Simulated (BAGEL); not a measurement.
# BrF (bromine fluoride): RI-MP2/cc-pVTZ (density fitting with qzvpp-jkfit)

Aim: the energy change on altering one bond length of BrF (bromine fluoride) at RI-MP2/cc-pVTZ (density fitting with qzvpp-jkfit), from 2 runs. 

Program for the calculation: BAGEL 1.2.2.

14 further runs of the same task are left out: 8 that didn't finish, 6 set aside as unsound or not needed.

**What is known from experiment.**

All values here are compiled ones for gaseous BrF, better suited to checking a calculation broadly than to fine tests.

The bond length is given as 1.76 Å, mainly from molecular spectroscopy [4], and as 1.7556 Å [5]. The second is an older value, slightly below the usual equilibrium length of 1.76 Å, so its last two digits should carry little weight.

The bond dissociation energy is 59.4 kcal/mol at 298 K [9]. The same figure recurs elsewhere [10][11] and counts once; it is old, and some later compilations give more. A static calculation without spin-orbit coupling should come out roughly 4 kcal/mol higher, mostly because of the splitting in atomic bromine. Zero-point energy, about 1 kcal/mol, is nearly cancelled by the thermal correction to 298 K.

The formation enthalpy is −58.6 kJ/mol at 298.15 K [1], −12.1 ± 0.4 kcal/mol (about −51 kJ/mol) at 0 K [3], and −93.8 kJ/mol in another compilation [2]. The first two agree once the heat content of the elements, chiefly condensed bromine, is allowed for. Combined with the enthalpies of the gaseous atoms, −58.6 kJ/mol also reproduces the dissociation energy above, whereas −93.8 kJ/mol would require a bond stronger by some 35 kJ/mol and is doubtful.

The dipole moment is listed as 1.42 D [6] and 1.29 D [7]. The lower figure is an old microwave value, and later measurements support the higher.

The ⁷⁹Br quadrupole coupling is 1089.0 MHz in magnitude [8], an old value that tests the size of the computed field gradient but not its sign.

Sources

[1] a printed reference work, on standard electrode potentials and thermochemical data tables
[2] a printed reference work, on standard thermodynamic properties of inorganic substances
[3] a printed reference work, on enthalpies of formation of small gas molecules
[4] a printed reference work, on bond energies and bond lengths of simple molecules
[5] a printed reference work, on bond force constants and lengths of diatomic molecules
[6] a printed reference work, on molecular shape, bond polarity and dipole moments
[7] a printed reference work, on preparation and properties of halogen fluorides
[8] a printed reference work, on nuclear quadrupole coupling in diatomic halides
[9] a printed reference work, on bond dissociation energies of gaseous molecules
[10] a printed reference work, on lone pairs, electronegativity and diatomic bond energies
[11] a printed reference work, on thermodynamic properties of gaseous interhalogen compounds

This is context; the session makes no direct comparison.

## Step 1: The system as given

The species is BrF (2 atoms), meant as a singlet with charge 0. As SMILES, `FBr`. The coordinates come from a GFN2-xTB relaxation.

Bond lengths: F1–Br2 1.800 Å.

## Step 2: The energy at RI-MP2/cc-pVTZ (density fitting with qzvpp-jkfit)

Contents of calc.json:

```json
{ "bagel" : [

{
  "title" : "molecule",
  "basis" : "cc-pvtz.json",
  "df_basis" : "qzvpp-jkfit",
  "angstrom" : true,
  "geometry" : [
    { "atom" : "F", "xyz" : [    0.000000,    0.000000,    0.000000 ] },
    { "atom" : "Br", "xyz" : [    0.000000,    0.000000,    1.799940 ] }
  ]
},
{ "title" : "hf" },
{ "title" : "mp2", "ncore" : 10 }

]}
```

The basis set cc-pVTZ is read from a file made from the Basis Set Exchange's data (not shown).

Command:

```
$ BAGEL_NUM_THREADS=1 BAGEL calc.json > calc.out
```

The log of the run:

```text
* using 1 threads per process

  ===============================================================
  ===============================================================

  *** Geometry ***

  { "atom" : "F", "xyz" : [      0.000000,      0.000000,      0.000000 ] },
  { "atom" : "Br", "xyz" : [      0.000000,      0.000000,      3.401394 ] },

  Number of auxiliary basis functions:      343

  Since a DF basis is specified, we compute 2- and 3-index integrals:
    o Being stored without compression. Storage requirement is 0.015 GB

  Number of basis functions:       73
  Number of electrons      :       44

    * METHOD: MOLECULE                             0.11

  *** RHF ***

  === Nuclear Repulsion ===
    92.6090988372

      * DIIS with orbital gradients will be used.

  === RHF iteration (cc-pvtz.json) ===
      0      -2671.73573216          0.01918646           0.03
      1      -2671.78044643          0.01678520           0.02
      2      -2671.86194009          0.00100208           0.03
      3      -2671.86237197          0.00031214           0.02
      4      -2671.86241684          0.00009451           0.03
      5      -2671.86242239          0.00003424           0.03
      6      -2671.86242332          0.00001224           0.02
      7      -2671.86242343          0.00000292           0.03
      8      -2671.86242344          0.00000131           0.03
      9      -2671.86242344          0.00000017           0.03
     10      -2671.86242344          0.00000005           0.03
     11      -2671.86242344          0.00000002           0.03
     12      -2671.86242344          0.00000000           0.03
    * SCF iteration converged.

    * Permanent dipole moment:
           (   -0.000000,    -0.000000,    -0.750813) a.u.

    * METHOD: HF                                   0.46

  *** RHF ***

  === Nuclear Repulsion ===
    92.6090988372

      * DIIS with orbital gradients will be used.

  === RHF iteration (cc-pvtz.json) ===
      0      -2671.86242344          0.00000000           0.02
    * SCF iteration converged.

    * Permanent dipole moment:
           (   -0.000000,    -0.000000,    -0.750813) a.u.

  === DF-MP2 calculation ===

    * freezing 10 orbitals
    * 3-index integral transformation done
    * assembly done

      MP2 correlation energy:   -0.4819247703      0.02

      MP2 total energy:       -2672.3443482092

    * METHOD: MP2                                  0.07

  ===============================================================
```

Run time: 0.76 s. Hardware: 1 thread of Arm Neoverse V2, shared host.

## Step 3: The distorted shape at the same level

Contents of job.json:

```json
{ "bagel": [

{
  "title": "molecule",
  "basis": "cc-pvtz.json",
  "df_basis": "qzvpp-jkfit",
  "angstrom": "true",
  "geometry": [
    { "atom": "F", "xyz": [       0.000000,       0.000000,      -0.899960 ] },
    { "atom": "Br", "xyz": [       0.000000,       0.000000,       1.799940 ] }
  ]
},

{ "title": "hf", "charge": 0 },

{ "title": "mp2", "charge": 0, "ncore": 10 }

]}
```

The basis set cc-pVTZ is read from a file made from the Basis Set Exchange's data (not shown).

Command:

```
$ BAGEL_NUM_THREADS=1 BAGEL job.json > job.out
```

The log of the run:

```text
* using 1 threads per process

  ===============================================================
  ===============================================================

  *** Geometry ***

  { "atom" : "F", "xyz" : [      0.000000,      0.000000,     -1.700678 ] },
  { "atom" : "Br", "xyz" : [      0.000000,      0.000000,      3.401394 ] },

  Number of auxiliary basis functions:      343

  Since a DF basis is specified, we compute 2- and 3-index integrals:
    o Being stored without compression. Storage requirement is 0.015 GB

  Number of basis functions:       73
  Number of electrons      :       44

    * METHOD: MOLECULE                             0.10

  *** RHF ***

  === Nuclear Repulsion ===
    61.7396278977

      * DIIS with orbital gradients will be used.

  === RHF iteration (cc-pvtz.json) ===
      0      -2671.40620230          0.02285733           0.03
      1      -2670.84264209          0.04296198           0.02
      2      -2671.70324722          0.00292716           0.02
      3      -2671.70853207          0.00115758           0.02
      4      -2671.70946739          0.00044408           0.02
      5      -2671.70962462          0.00025321           0.02
      6      -2671.70966938          0.00009582           0.02
      7      -2671.70967782          0.00001600           0.02
      8      -2671.70967800          0.00000161           0.02
      9      -2671.70967800          0.00000048           0.02
     10      -2671.70967800          0.00000009           0.02
     11      -2671.70967800          0.00000003           0.02
     12      -2671.70967800          0.00000001           0.02
    * SCF iteration converged.

    * Permanent dipole moment:
           (   -0.000000,    -0.000000,    -1.713876) a.u.

    * METHOD: HF                                   0.44

  *** RHF ***

  === Nuclear Repulsion ===
    61.7396278977

      * DIIS with orbital gradients will be used.

  === RHF iteration (cc-pvtz.json) ===
      0      -2671.70967800          0.00000000           0.02
    * SCF iteration converged.

    * Permanent dipole moment:
           (   -0.000000,    -0.000000,    -1.713875) a.u.

  === DF-MP2 calculation ===

    * freezing 10 orbitals
    * 3-index integral transformation done
    * assembly done

      MP2 correlation energy:   -0.5315432958      0.01

      MP2 total energy:       -2672.2412212942

    * METHOD: MP2                                  0.07

  ===============================================================
```

Run time: 0.74 s. Hardware: 1 thread of Arm Neoverse V2, shared host.

## Step 4: Outcome

Level: RI-MP2/cc-pVTZ (density fitting with qzvpp-jkfit), 10 core orbitals frozen.

| quantity | value |
| --- | --- |
| first shape: total energy | -2672.34435 Eh |
| first shape: correlation energy (10 core orbitals frozen) | -481.9 mEh |
| distorted shape: total energy | -2672.24122 Eh |
| distorted shape: correlation energy (10 core orbitals frozen) | -531.5 mEh |
| energy change with the F1–Br2 bond stretched from 1.800 to 2.700 Å | 2.806 eV |

One bond (distorted shape) is far stretched, which a spin-restricted single reference describes badly; perturbation theory on it can break down and give far too much correlation. With the F1–Br2 bond stretched from 1.800 to 2.700 Å the energy rises by 2.81 eV (271 kJ/mol). The first shape isn't relaxed at this level, so the change isn't measured from a minimum. A restricted reference can't describe the breaking bond well at this length.
